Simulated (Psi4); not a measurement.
**SiH3Br (SMILES [SiH3]Br) at HF/def2-TZVP (sweep point 7)**

Aim: the vertical singlet–triplet gap of SiH3Br at HF/def2-TZVP (sweep point 7), from 2 runs. 

Program for the calculation: Psi4 1.11.

4 further runs of the same task are left out: 4 set aside as unsound or not needed.

**Experimental background.**

All values here refer to gaseous SiH₃Br and are taken from reference compilations.

Microwave spectroscopy gives the Si–Br bond length. One compilation lists 2.210 Å [4]; another lists 2.209 Å [3], an old value that is labelled as an equilibrium length but is probably an effective one. An effective length includes zero-point motion and would normally exceed the minimum-energy distance by a few thousandths of an ångström, more than the difference between the two entries.

Four of the molecule's six fundamentals, all from vibrational spectroscopy, are given here. The two Si–H stretches nearly coincide, with the symmetric ν₁ (a₁) at 2200 cm⁻¹ and the degenerate ν₄ (e) at 2196 cm⁻¹ [2]. The symmetric SiH₃ deformation ν₂ (a₁) lies at 930 cm⁻¹, and the Si–Br stretch ν₃ (a₁) at 430 cm⁻¹ [2]. These are observed transitions, not harmonic frequencies. Anharmonicity matters most for the Si–H stretches, whose harmonic wavenumbers lie higher by roughly 80 cm⁻¹, far more than the separation of ν₁ and ν₄.

Gas-phase measurement of the electric dipole moment gives a total of 1.33 ± 0.03 D [1].

Photoelectron spectroscopy of the gas gives a Si 2p binding energy of 108.0 eV [5], quoted as one energy for the 2p level as a whole.

Sources

[1] a printed reference work, on gas-phase electric dipole moments of inorganic molecules
[2] a printed reference work, on vibrational frequencies of small polyatomic molecules
[3] a printed reference work, on microwave rotational spectra and molecular bond lengths
[4] a printed reference work, on gas-phase molecular structures of inorganic molecules
[5] a printed reference work, on core-level binding energies from photoelectron spectroscopy

This is context; the session makes no direct comparison.

## 1. The system as given

SiH3Br has 5 atoms, charge 0, and is taken as a singlet. As SMILES, `[SiH3]Br`. Geometry: relaxed at PBE0-D4/def2-TZVP.

Bond lengths: Si1–Br2 2.219 Å, Si1–H3 1.481 Å, Si1–H4 1.481 Å, Si1–H5 1.481 Å. Angles: Br2–Si1–H3 108.4°, Br2–Si1–H4 108.4°, Br2–Si1–H5 108.4°, H3–Si1–H4 110.5°, H3–Si1–H5 110.5°, H4–Si1–H5 110.5°.

## 2. A single-point energy at HF/def2-TZVP (sweep point 7)

brh3si.dat

```
memory 1600 MB

molecule molecule1 {
  0 1
  Si    -0.27858343     0.10601364    -0.08167396
  Br     3.50170030    -1.33250258     1.02659372
  H     -2.01170795    -0.19874250     2.09353309
  H     -1.18211818    -1.38205120    -2.27196103
  H     -0.02930965     2.80730154    -0.76649181
  units bohr
  symmetry c1
}

set basis def2-TZVP
set puream true
set scf_type pk
set d_convergence 1e-10
set e_convergence 1e-10

result, w = energy("hf", return_wfn=True)
print_variables()
```

Command:

```bash
$ psi4 -i brh3si.dat -o brh3si.out -n 1
```

brh3si.out:

```text
[...]
  Running in c1 symmetry.
[...]
  Nuclear repulsion =  150.830234156894988
[...]
  Multiplicity = 1
[...]
  Nalpha       = 26
  Nbeta        = 26
[...]
    Number of basis functions: 103
[...]
   @RHF iter   1: -2862.92329995960199   -1.85598e+00   1.17236e-02 ADIIS/DIIS
[...]
   @RHF iter  13: -2863.14887161996057   -4.54747e-13   4.80490e-11 DIIS
[...]
    Orbital Energies [Eh]
    ---------------------
    Doubly Occupied:
       1A   -490.015195     2A    -68.820462     3A    -65.158244
       4A    -58.513025     5A    -58.512283     6A    -58.512283
       7A     -9.831980     8A     -7.442496     9A     -7.438351
      10A     -7.438351    11A     -6.167255    12A     -4.274067
      13A     -4.273022    14A     -4.273022    15A     -3.184268
      16A     -3.182120    17A     -3.182120    18A     -3.177094
      19A     -3.177094    20A     -1.016725    21A     -0.726570
      22A     -0.519951    23A     -0.519949    24A     -0.492677
      25A     -0.419645    26A     -0.419645
[...]
  @RHF Final Energy: -2863.14887161996057
   => Energetics <=
    Nuclear Repulsion Energy =            150.8302341568949885
    One-Electron Energy =               -4286.5824192538402713
    Two-Electron Energy =                1272.6033134769841126
    Total Energy =                      -2863.1488716199610280
[...]
 Multipole Moments:
 ------------------------------------------------------------------------------------
     Multipole            Electronic (a.u.)      Nuclear  (a.u.)        Total (a.u.)
 ------------------------------------------------------------------------------------
 L = 1.  Multiply by 2.5417464519 to convert [e a0] to [Debye]
 Dipole X            :          9.5364059          -10.0739417           -0.5375357
 Dipole Y            :         -3.6288946            3.8334458            0.2045512
 Dipole Z            :          2.7957816           -2.9533757           -0.1575940
 Magnitude           :                                                    0.5963403
[...]
```

It took 7.2 s on 1 thread of Intel Xeon at 2.70GHz, shared host; peak memory 0.45 GiB.

## 3. The triplet

brh3si.in

```
memory 1.6 GB

molecule {
  0 3
  Si    -0.27858343     0.10601364    -0.08167396
  Br     3.50170030    -1.33250258     1.02659372
  H     -2.01170795    -0.19874250     2.09353309
  H     -1.18211818    -1.38205120    -2.27196103
  H     -0.02930965     2.80730154    -0.76649181
  units bohr
  symmetry c1
}

set {
  basis         def2-TZVP
  reference     uhf
  puream        true
  scf_type      pk
  d_convergence 1e-10
  e_convergence 1e-10
  maxiter       100
}

e, wfn = energy("hf", return_wfn=True)
```

Command:

```bash
$ psi4 brh3si.in brh3si.out -n 1
```

brh3si.out:

```text
[...]
  Running in c1 symmetry.
[...]
  Nuclear repulsion =  150.830234156894988
[...]
  Multiplicity = 3
[...]
  Nalpha       = 27
  Nbeta        = 25
[...]
    Number of basis functions: 103
[...]
   @UHF iter   1: -2862.64353325750244   -1.57621e+00   1.15770e-02 DIIS/ADIIS
[...]
   @UHF iter  72: -2862.90061747855361   -9.09495e-13   6.51400e-11 DIIS
[...]
   @S^2 Observed:                2.016732235E+00
[...]
    Orbital Energies [Eh]
    ---------------------
    Alpha Occupied:
       1A   -490.118055     2A    -68.750920     3A    -65.260065
       4A    -58.619178     5A    -58.613413     6A    -58.611802
       7A     -9.938762     8A     -7.560000     9A     -7.540756
      10A     -7.536881    11A     -6.108499    12A     -4.220406
      13A     -4.210402    14A     -4.210225    15A     -3.294129
      16A     -3.289886    17A     -3.286783    18A     -3.274745
      19A     -3.273940    20A     -1.145404    21A     -0.738369
      22A     -0.598137    23A     -0.562035    24A     -0.538478
      25A     -0.473684    26A     -0.457516    27A     -0.146051
    Alpha Virtual:
[...]
  @UHF Final Energy: -2862.90061747855361
   => Energetics <=
    Nuclear Repulsion Energy =            150.8302341568949885
    One-Electron Energy =               -4283.8602347051291872
    Two-Electron Energy =                1270.1293830696804434
    Total Energy =                      -2862.9006174785536132
  UHF NO Occupations:
  HONO-2 :   25  A 1.9958163
  HONO-1 :   26  A 1.0000000
[...]
 Multipole Moments:
 ------------------------------------------------------------------------------------
     Multipole            Electronic (a.u.)      Nuclear  (a.u.)        Total (a.u.)
 ------------------------------------------------------------------------------------
 L = 1.  Multiply by 2.5417464519 to convert [e a0] to [Debye]
 Dipole X            :         11.1359679          -10.0739417            1.0620263
 Dipole Y            :         -4.2449975            3.8334458           -0.4115517
 Dipole Z            :          3.2851972           -2.9533757            0.3318215
 Magnitude           :                                                    1.1863305
[...]
```

It took 15 s on 1 thread of Intel Xeon at 2.70GHz, shared host; peak memory 0.45 GiB.

## 4. Summary of results

Level: HF/def2-TZVP (sweep point 7).

| quantity | value |
| --- | --- |
| singlet: total energy | -2863.14887 Eh |
| singlet: dipole moment | 1.52 D |
| singlet: HOMO energy | -11.42 eV |
| singlet: LUMO energy | 2.84 eV |
| singlet: HOMO–LUMO gap | 14.26 eV |
| triplet: total energy | -2862.90062 Eh |
| triplet: dipole moment | 3.02 D |
| triplet: HOMO energy (highest over α and β) | -3.97 eV |
| triplet: LUMO energy (lowest over α and β) | -2.77 eV |
| triplet: ⟨S²⟩ | 2.017 |
| vertical energy of the triplet above the singlet | 6.755 eV |

What this shows: At this shape the triplet lies 6.76 eV (156 kcal/mol) above the singlet.
